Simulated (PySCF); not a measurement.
# LiF (SMILES [Li][F]): QCISD(T)/STO-3G

What is the energy change on altering one bond length of LiF at QCISD(T)/STO-3G? Input form: a Python script.

The results are computed with PySCF 2.14.0.

17 further runs of the same task are left out: 5 that didn't finish, 12 set aside as unsound or not needed.

**Experimental background.**

These values describe the gas-phase molecule, not the rock-salt crystal, and are taken from reference works.

Molecular spectroscopy gives a harmonic wavenumber ωe of 910.3 cm⁻¹ and a rotational constant Be of 1.345 cm⁻¹ for the X ¹Σ⁺ ground state [9]. Both fit the common isotopologue ⁷Li¹⁹F; with ⁶Li the first would be about 6% higher and the second about 12% higher. The counterpart of ωe is a computed harmonic wavenumber, not an anharmonic fundamental.

For the structure, one compilation gives an equilibrium distance of 1.56 Å [7] and another a bond length of 1.564 Å [8]. The second figure also follows from Be with the masses of ⁷Li and ¹⁹F.

The electric dipole moment is given as 6.3 D [2], 6.33 D [3] and 21.11 × 10⁻³⁰ C m [1]. The last two are the same value in different units, to within rounding.

In thermochemistry, the bond energy is put at 135.8 kcal/mol [4], 138 kcal/mol [6] and 573 kJ/mol [5], the last falling between the other two. These energies refer to separation into neutral atoms, although the molecule is strongly ionic near its equilibrium distance. Their spread of about 2 kcal/mol makes them a coarse test of a calculation.

For the gas-phase reaction Li + HF → LiF + H, the energy change is −0.95 kcal/mol with zero-point energy included and +3.50 kcal/mol without it [10]. The sign changes because the stiff vibration of HF holds much more zero-point energy than that of LiF. A difference of bare electronic energies therefore belongs beside the positive value.

Sources

[1] a printed reference work, on ionic bonding in gas-phase alkali halide molecules
[2] a printed reference work, on supercell quantum mechanical methods for crystal defects
[3] a printed reference work, on bond lengths and dipole moments of small molecules
[4] a printed reference work, on bonding in heteronuclear diatomic molecules
[5] a printed reference work, on melting points, boiling points and bond dissociation energies
[6] a printed reference work, on polar covalence and bond energies of gaseous halides
[7] a printed reference work, on thermodynamic properties and molecular dipole moments tables
[8] a printed reference work, on calculated and experimental geometries of small molecules
[9] a printed reference work, on spectroscopic constants of diatomic molecules
[10] a printed reference work, on ab initio potential surface of lithium-hydrogen fluoride reaction

The runs below aren't set against these values.

## 1. The structure to begin with

LiF: 2 atoms, total charge 0, spin state singlet. SMILES: `[Li][F]`. Geometry: relaxed at PBE0-D4/def2-TZVP.

Bond lengths: Li1–F2 1.560 Å.

## 2. A single-point energy at QCISD(T)/STO-3G

File calc.py:

```python
from pyscf import gto, scf, cc

mol = gto.M(
    atom='''
Li    -1.255591     0.412659    -0.651861
F      1.255591    -0.412659     0.651861
''',
    charge=0,
    basis='sto-3g',
    verbose=3,
    spin=0,
    max_memory=1860,
    unit='bohr',
)

mf = scf.RHF(mol)
mf.conv_tol = 1e-10
mf.kernel()
if not mf.converged:
    mf = mf.newton().run(mf.mo_coeff, mf.mo_occ)

mycc = cc.QCISD(mf, frozen=1)
mycc.kernel()
e_t = mycc.qcisd_t()
e_final = mycc.e_tot + e_t
print(f'total energy: {e_final:.8f} hartree')
```

Command:

```bash
$ OMP_NUM_THREADS=1 python calc.py
```

Log:

```text
converged SCF energy = -105.362958800913
E(QCISD) = -105.4302407232569  E_corr = -0.06728192234353916
QCISD(T) correction = -0.0116722885421103
total energy: -105.44191301 hartree
```

Wall time 0.99 s (1 thread of Intel Xeon Platinum 8259CL at 2.50GHz (Skylake/Cascade Lake), shared host); peak memory 0.1 GiB.

## 3. The distorted shape at the same level

File job.py:

```python
from pyscf import gto, cc

mol = gto.Mole()
mol.atom = '''
Li    -1.757819     0.577721    -0.912602
F      1.255591    -0.412659     0.651861
'''
mol.verbose = 4
mol.charge = 0
mol.basis = 'sto-3g'
mol.unit = 'bohr'
mol.max_memory = 1860
mol.build()

hf = mol.RHF()
hf.conv_tol = 1e-10
hf.kernel()
if not hf.converged:
    hf = hf.newton().run(hf.mo_coeff, hf.mo_occ)

mycc = cc.QCISD(hf, frozen=1)
mycc.kernel()
e_t = mycc.qcisd_t()
e_final = mycc.e_tot + e_t
print('E = %.10f Eh' % e_final)
```

Command:

```bash
$ OMP_NUM_THREADS=1 python job.py
```

Log:

```text
PySCF version 2.14.0

[INPUT] num. atoms = 2
[INPUT] num. electrons = 12
[INPUT] charge = 0
[INPUT] spin (= nelec alpha-beta = 2S) = 0
[INPUT] symmetry False subgroup None
[INPUT] Mole.unit = bohr
[INPUT] Symbol           X                Y                Z      unit          X                Y                Z       unit  Magmom
[INPUT]  1 Li    -0.930197755722   0.305716787470  -0.482928181040 AA   -1.757819000000   0.577721000000  -0.912602000000 Bohr   0.0
[INPUT]  2 F      0.664430143436  -0.218369738681   0.344949985888 AA    1.255591000000  -0.412659000000   0.651861000000 Bohr   0.0

nuclear repulsion = 7.63399424467567
number of shells = 6
number of NR pGTOs = 30
number of NR cGTOs = 10
basis = sto-3g
ecp = {}

******** <class 'pyscf.scf.hf.RHF'> ********
method = RHF
initial guess = minao
damping factor = 0
level_shift factor = 0
DIIS = <class 'pyscf.scf.diis.CDIIS'>
diis_start_cycle = 1
diis_space = 8
diis_damp = 0
SCF conv_tol = 1e-10
SCF conv_tol_grad = None
SCF max_cycles = 50
direct_scf = True
direct_scf_tol = 1e-13
Set gradient conv threshold to 1e-05
Initial guess from minao.
init E= -104.888130129695
  HOMO = -0.570437239675683  LUMO = -0.0384780519894143  gap/eV = 14.47535
cycle= 1 E= -105.188365089143  delta_E= -0.3  |g|= 0.364  |ddm|= 1.28
  HOMO = -0.0476456201088576  LUMO = 0.0417920002476217  gap/eV = 2.43372
cycle= 2 E= -105.122935155312  delta_E= 0.0654  |g|= 0.745  |ddm|= 1.75
  HOMO = -0.230599339649329  LUMO = 0.0624473963386164  gap/eV = 7.97421
cycle= 3 E= -105.314794601294  delta_E= -0.192  |g|= 0.0299  |ddm|= 0.834
  HOMO = -0.309768792025983  LUMO = 0.0716125222548343  gap/eV = 10.37791
cycle= 4 E= -105.315836972107  delta_E= -0.00104  |g|= 0.0137  |ddm|= 0.0872
  HOMO = -0.300264246747906  LUMO = 0.070238147154898  gap/eV = 10.08188
cycle= 5 E= -105.316131170924  delta_E= -0.000294  |g|= 0.00332  |ddm|= 0.0664
  HOMO = -0.298760369587671  LUMO = 0.0698585179355818  gap/eV = 10.03063
cycle= 6 E= -105.316161861617  delta_E= -3.07e-05  |g|= 0.00119  |ddm|= 0.0236
  HOMO = -0.300613796171105  LUMO = 0.069929313532494  gap/eV = 10.08299
cycle= 7 E= -105.316165835342  delta_E= -3.97e-06  |g|= 0.000196  |ddm|= 0.00997
  HOMO = -0.300733754926284  LUMO = 0.0699353853378687  gap/eV = 10.08642
cycle= 8 E= -105.316165884059  delta_E= -4.87e-08  |g|= 4.37e-06  |ddm|= 0.000957
  HOMO = -0.300740307821436  LUMO = 0.0699363895912548  gap/eV = 10.08663
cycle= 9 E= -105.31616588408  delta_E= -2.18e-11  |g|= 1.93e-06  |ddm|= 2.47e-05
  HOMO = -0.300743179941539  LUMO = 0.0699367456167224  gap/eV = 10.08671
Extra cycle  E= -105.316165884082  delta_E= -1.96e-12  |g|= 9.75e-07  |ddm|= 4.56e-06
converged SCF energy = -105.316165884082

******** <class 'pyscf.cc.qcisd.QCISD'> ********
QCISD nocc = 5, nmo = 9
frozen orbitals 1
max_cycle = 50
direct = 0
conv_tol = 1e-07
conv_tol_normt = 1e-05
diis_space = 6
diis_start_cycle = 0
diis_start_energy_diff = 1e+09
Init t2, MP2 energy = -105.379058393009  E_corr(MP2) -0.0628925089265594
Init E_corr(QCISD) = -0.0628925089275509
cycle = 1  E_corr(QCISD) = -0.0452250273783294  dE = 0.0176674815  norm(t1,t2) = 0.181157
cycle = 2  E_corr(QCISD) = -0.0815207767298059  dE = -0.0362957494  norm(t1,t2) = 0.127194
cycle = 3  E_corr(QCISD) = -0.0707052045858191  dE = 0.0108155721  norm(t1,t2) = 0.151428
cycle = 4  E_corr(QCISD) = -0.0782026245588976  dE = -0.00749741997  norm(t1,t2) = 0.0365331
cycle = 5  E_corr(QCISD) = -0.0807283267770479  dE = -0.00252570222  norm(t1,t2) = 0.0212581
cycle = 6  E_corr(QCISD) = -0.0817560025212777  dE = -0.00102767574  norm(t1,t2) = 0.012498
cycle = 7  E_corr(QCISD) = -0.0823534395657218  dE = -0.000597437044  norm(t1,t2) = 0.0086797
cycle = 8  E_corr(QCISD) = -0.0824013386571108  dE = -4.78990914e-05  norm(t1,t2) = 0.00777351
cycle = 9  E_corr(QCISD) = -0.0827979565226568  dE = -0.000396617866  norm(t1,t2) = 0.00635015
cycle = 10  E_corr(QCISD) = -0.0829088696836793  dE = -0.000110913161  norm(t1,t2) = 0.00270099
cycle = 11  E_corr(QCISD) = -0.0830066625465886  dE = -9.77928629e-05  norm(t1,t2) = 0.000689539
cycle = 12  E_corr(QCISD) = -0.0830178773835239  dE = -1.12148369e-05  norm(t1,t2) = 0.000466501
cycle = 13  E_corr(QCISD) = -0.0830473191151424  dE = -2.94417316e-05  norm(t1,t2) = 0.00020932
cycle = 14  E_corr(QCISD) = -0.0830582936043529  dE = -1.09744892e-05  norm(t1,t2) = 9.8094e-05
cycle = 15  E_corr(QCISD) = -0.0830715363023129  dE = -1.3242698e-05  norm(t1,t2) = 6.06076e-05
cycle = 16  E_corr(QCISD) = -0.0830743329535083  dE = -2.7966512e-06  norm(t1,t2) = 1.10026e-05
cycle = 17  E_corr(QCISD) = -0.0830748954021185  dE = -5.6244861e-07  norm(t1,t2) = 3.77055e-06
cycle = 18  E_corr(QCISD) = -0.0830751085765484  dE = -2.1317443e-07  norm(t1,t2) = 1.4935e-06
cycle = 19  E_corr(QCISD) = -0.0830751096760183  dE = -1.09946993e-09  norm(t1,t2) = 5.65234e-07
QCISD converged
E(QCISD) = -105.3992409937584  E_corr = -0.08307510967601833
QCISD(T) correction = -0.0154728167389469
E = -105.4147138105 Eh
```

Run time: 1.1 s. Hardware: 1 thread of Intel Xeon Platinum 8259CL at 2.50GHz (Skylake/Cascade Lake), shared host; peak memory 0.12 GiB.

## 4. What came out

Level: QCISD(T)/STO-3G, 1 core orbital frozen.

| quantity | value |
| --- | --- |
| first shape: total energy | -105.44191 Eh |
| first shape: dipole moment (Hartree–Fock density) | 3.59 D |
| first shape: HOMO energy (Hartree–Fock orbitals) | -9.22 eV |
| first shape: LUMO energy (Hartree–Fock orbitals) | 2.20 eV |
| first shape: HOMO–LUMO gap (Hartree–Fock orbitals) | 11.42 eV |
| first shape: correlation energy (1 core orbital frozen) | -79.0 mEh |
| first shape: (T) correction | -11.67 mEh |
| first shape: T1 diagnostic | 0.055 |
| distorted shape: total energy | -105.41471 Eh |
| distorted shape: dipole moment (Hartree–Fock density) | 4.66 D |
| distorted shape: HOMO energy (Hartree–Fock orbitals) | -8.18 eV |
| distorted shape: LUMO energy (Hartree–Fock orbitals) | 1.90 eV |
| distorted shape: HOMO–LUMO gap (Hartree–Fock orbitals) | 10.09 eV |
| distorted shape: correlation energy (1 core orbital frozen) | -98.5 mEh |
| distorted shape: (T) correction | -15.47 mEh |
| distorted shape: T1 diagnostic | 0.103 |
| energy change with the Li1–F2 bond stretched from 1.560 to 1.872 Å | 0.740 eV |

In words: With the Li1–F2 bond stretched from 1.560 to 1.872 Å the energy rises by 0.74 eV (71.4 kJ/mol). The first shape isn't relaxed at this level, so the change isn't measured from a minimum. The minimal basis adds a large error of its own. The T1 diagnostic (first shape) of 0.055 is above the customary mark for such species, so a single reference may not serve. The triples (first shape) make up 14.8 % of the correlation energy. The T1 diagnostic (distorted shape) of 0.103 is above the customary mark for such species, so a single reference may not serve. The triples (distorted shape) make up 15.7 % of the correlation energy.
